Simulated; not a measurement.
# CF2 (SMILES F[C]F): levels of theory compared

Wanted: a comparison of 6 runs (BHLYP/def2-TZVPP, PBE-QIDH/def2-TZVPP, PBE/def2-TZVPP, wB97M-V/def2-TZVPP, wB97X/def2-TZVPP, RPA@PBE0/def2-TZVPP) of CF2. 

The results are computed with an electronic-structure code.

31 further runs of the same task are left out: 31 set aside as unsound or not needed.

**What is known from experiment.**

Difluorocarbene is a bent triatomic molecule with a singlet ground state, X ¹A₁. The values below are for the gas and come from reference works.

The rotational constants of the ground vibrational level are A₀ = 2.947 cm⁻¹, B₀ = 0.417 cm⁻¹ and C₀ = 0.365 cm⁻¹ [6], which make the molecule a nearly prolate asymmetric top. The F–C–F angle is 104.9° in the r₀ structure [6], an effective geometry that includes zero-point motion. The electric dipole moment is given as 0.47 D [4] and 0.46 D [5].

The enthalpy of formation from the elements, derived from a photoionization onset, is −199.7 ± 5.6 kJ/mol at 0 K and −199.2 ± 5.6 kJ/mol at 298 K [1]. Another compiled value at 298 K is −194.1 ± 9.2 kJ/mol [3], which agrees within the uncertainties. An old value for 0 K, −43.6 ± 1.5 kcal/mol [2], or about −180 kJ/mol, is less negative than later work indicates, and its stated uncertainty should not be relied on. In a comparison made through atomization energies, the zero-point energy of CF₂, roughly 18 kJ/mol, has to be subtracted from the static binding energy; it is larger than any of these uncertainties.

The electron affinity is listed as 0.165 ± 0.01 eV [8]. This is an older value, and later work gives about 0.18 eV.

In fluorocarbon plasmas, CF₂ has been detected by laser-induced fluorescence with excitation at 226 nm in the A ¹B₁ ← X ¹A₁ system [7]. That wavelength pumps a high vibronic band. It is neither the absorption maximum nor the band origin, which lies near 270 nm, and so is not a vertical or adiabatic excitation energy.

Sources

[1] a printed reference work, on dissociative photoionization thermochemistry of fluorinated ethenes
[2] a printed reference work, on enthalpies of formation of small gas molecules
[3] a printed reference work, on heats of formation of free radicals
[4] a printed reference work, on electric dipole moments of small molecules
[5] a printed reference work, on gas-phase electric dipole moments of small molecules
[6] a printed reference work, on rotational constants and geometry of small molecules
[7] a printed reference work, on laser-induced fluorescence detection of plasma species
[8] a printed reference work, on electron affinities of molecules and radicals

The runs below aren't set against these values.

### Step 1. The structure to begin with

CF2: 3 atoms, total charge 0, spin state singlet. As SMILES, `F[C]F`. The C2–F3 distance was set to 1.944 Å, away from the relaxed value. At this shape a bond of the SMILES string is far longer than usual.

Bond lengths: F1–C2 1.296 Å. A long bond or contact: C2–F3 1.944 Å.

### Step 2. A single-point energy at BHLYP/def2-TZVPP (run 1)

input.yaml reads:

```yaml
crystal:
  periodic: [false, false, false]
  atoms:
    - {symbol: F, position_ang: [0.856799, 1.138595, 0.597549]}
    - {symbol: C, position_ang: [0.922829, -0.151335, 0.491099]}
    - {symbol: F, position_ang: [-0.698640, -0.652890, -0.456750]}
basis:
  gaussian:
    orbitals: def2-TZVPP
hamiltonian:
  xc: {name: BHLYP}
accuracy: high
output: {orbitals: {seedname: orbitals}}
```

Started as:

```
$ dft run input.yaml --threads 1 --pin off --max-ram 3480MiB --events-out events.jsonl --progress --plain --runs-dir runs
```

Log:

```text
Warning: RAYON_NUM_THREADS=1 ignored (pool sized by the plan → 1); use --threads N
Functional definition: BHLYP
  name "BHLYP"
  parameter a = 0.5
  exchange = (1 - a)*b88_x + a*exact_x
  correlation = lyp_c
1440 factors; integrals over basis functions are off by at most 6.9e-9 eV
mean field evaluation 1: about -6460.9672 eV, gradient 4.8e1 eV
mean field evaluation 2: about -6373.6996 eV, gradient 2.0e2 eV
mean field evaluation 4: about -6465.3046 eV, gradient 1.1e1 eV
mean field evaluation 8: about -6465.4738 eV, gradient 1.9e-1 eV
mean field evaluation 16: about -6465.4740 eV, gradient 2.8e-5 eV
mean field -6465.47401210 eV, -237.6017874890 hartree, gradient 6.1e-8 eV, S^2 0.000000; 0 other end points of the search recorded, 0 dependent functions left out
reference -6465.47402977 eV, -237.6017881385 hartree; 12, 12 occupied and 81, 81 virtual orbitals, 1440 factors
Total energy: -6465.47402977 eV, -237.6017881385 hartree
```

Run time: 1.1 s. Hardware: 1 thread of AMD EPYC 9R45 (Zen 5), shared host; peak memory 0.21 GiB.

### Step 3. A single-point energy at PBE-QIDH/def2-TZVPP (run 2)

run.yaml reads:

```yaml
crystal:
  periodic: [false, false, false]
  atoms:
    - {symbol: F, position_ang: [0.856799, 1.138595, 0.597549]}
    - {symbol: C, position_ang: [0.922829, -0.151335, 0.491099]}
    - {symbol: F, position_ang: [-0.698640, -0.652890, -0.456750]}
basis:
  gaussian:
    orbitals: def2-TZVPP
hamiltonian:
  xc: {name: PBE-QIDH}
accuracy: high
total_charge: 0
correlation:
  frozen_orbitals: {C: 1, F: 1}
output: {orbitals: {seedname: orbitals}}
```

Started as:

```
$ dft run run.yaml --threads 1 --pin off --max-ram 3480MiB --events-out events.jsonl --progress --plain --runs-dir runs
```

Log (excerpt; [...] marks lines left out):

```text
Warning: RAYON_NUM_THREADS=1 ignored (pool sized by the plan → 1); use --threads N
Functional definition: PBE-QIDH
  name "PBE-QIDH"
[...]
1440 factors; integrals over basis functions are off by at most 6.9e-9 eV
[...]
mean field -6454.06333321 eV, -237.1824527742 hartree, gradient 6.3e-8 eV, S^2 0.000000; 0 other end points of the search recorded, 0 dependent functions left out; unrestricted orbitals would lower it
3 core orbitals not correlated: weight in the atoms' cores, before any rotation towards them, 1.000 or more for the frozen orbitals, at most 0.000 for the correlated occupied ones
reference -6454.06333382 eV, -237.1824527967 hartree; 9, 9 occupied and 81, 81 virtual orbitals, 1440 factors
second order -20.34006966 eV of doubles, -0.00000000 eV of singles
Total energy: -6460.84335704 eV, -237.4316140544 hartree
```

Wall time 1.6 s (1 thread of AMD EPYC 9R45 (Zen 5), shared host); peak memory 0.2 GiB.

Runs 3 to 5 aren't shown in full; the table further down has their settings and results.

### Step 4. A single-point energy at RPA@PBE0/def2-TZVPP (run 6)

job.yaml reads:

```yaml
crystal:
  periodic: [false, false, false]
  atoms:
    - {symbol: F, position_ang: [0.856799, 1.138595, 0.597549]}
    - {symbol: C, position_ang: [0.922829, -0.151335, 0.491099]}
    - {symbol: F, position_ang: [-0.698640, -0.652890, -0.456750]}
basis:
  gaussian: {orbitals: def2-TZVPP}
correlation: {method: rpa, frozen_orbitals: {C: 1, F: 1}}
accuracy: high
hamiltonian: {xc: {name: PBE0}}
```

Started as:

```
$ dft run job.yaml --threads 1 --pin off --max-ram 3480MiB --events-out events.jsonl --progress --plain --runs-dir runs
```

Log (excerpt; [...] marks lines left out):

```text
Warning: RAYON_NUM_THREADS=1 ignored (pool sized by the plan → 1); use --threads N
Functional definition: PBE0
  name "PBE0"
[...]
1440 factors; integrals over basis functions are off by at most 6.9e-9 eV
[...]
mean field -6461.96533514 eV, -237.4728459889 hartree, gradient 2.7e-8 eV, S^2 0.000000; 1 other end points of the search recorded, 0 dependent functions left out
3 core orbitals not correlated: weight in the atoms' cores, before any rotation towards them, 1.000 or more for the frozen orbitals, at most 0.000 for the correlated occupied ones
reference -6438.61631633 eV, -236.6147853742 hartree; 9, 9 occupied and 81, 81 virtual orbitals, 1440 factors
Total energy: -6463.81981466 eV, -237.5409968543 hartree
```

It took 2.3 s on 1 thread of AMD EPYC 9R45 (Zen 5), shared host; peak memory 0.28 GiB.

### Step 5. All runs side by side

| run | level | frozen core orbitals | energy (Eh) | HOMO energy (eV) | LUMO energy (eV) | HOMO–LUMO gap (eV) | wall time |
| --- | --- | --- | --- | --- | --- | --- | --- |
| 1 | BHLYP/def2-TZVPP | – | -237.601788 | -11.27 | -3.37 | 7.90 | 1.1 s |
| 2 | PBE-QIDH/def2-TZVPP | 3 | -237.431614 | -12.19 | -2.24 | 9.95 | 1.6 s |
| 3 | PBE/def2-TZVPP | – | -237.498827 | -7.94 | -5.51 | 2.43 | 1 s |
| 4 | wB97M-V/def2-TZVPP | – | -237.657713 | -12.05 | -2.07 | 9.98 | 6 s |
| 5 | wB97X/def2-TZVPP | – | -237.655599 | -12.14 | -2.04 | 10.11 | 3.6 s |
| 6 | RPA@PBE0/def2-TZVPP | 3 | -237.540997 | – | – | – | 2.3 s |

### Step 6. Results

| quantity | value |
| --- | --- |
| run 6: total energy | -237.54100 Eh |
| run 6: RPA correlation energy (valence) | -926.2 mEh |

**Reading.** Over runs 1, 2, 3, 4, 5 the HOMO–LUMO gap runs from 2.43 eV (PBE/def2-TZVPP) to 10.11 eV (wB97X/def2-TZVPP). Totals of different functionals can't be ranked against each other. In run 2 the log says that unrestricted orbitals would lower the reference, so the values rest on an unstable closed-shell determinant (other closed-shell runs at this shape may share the fault). All runs together took 16 s, the longest 6 s.
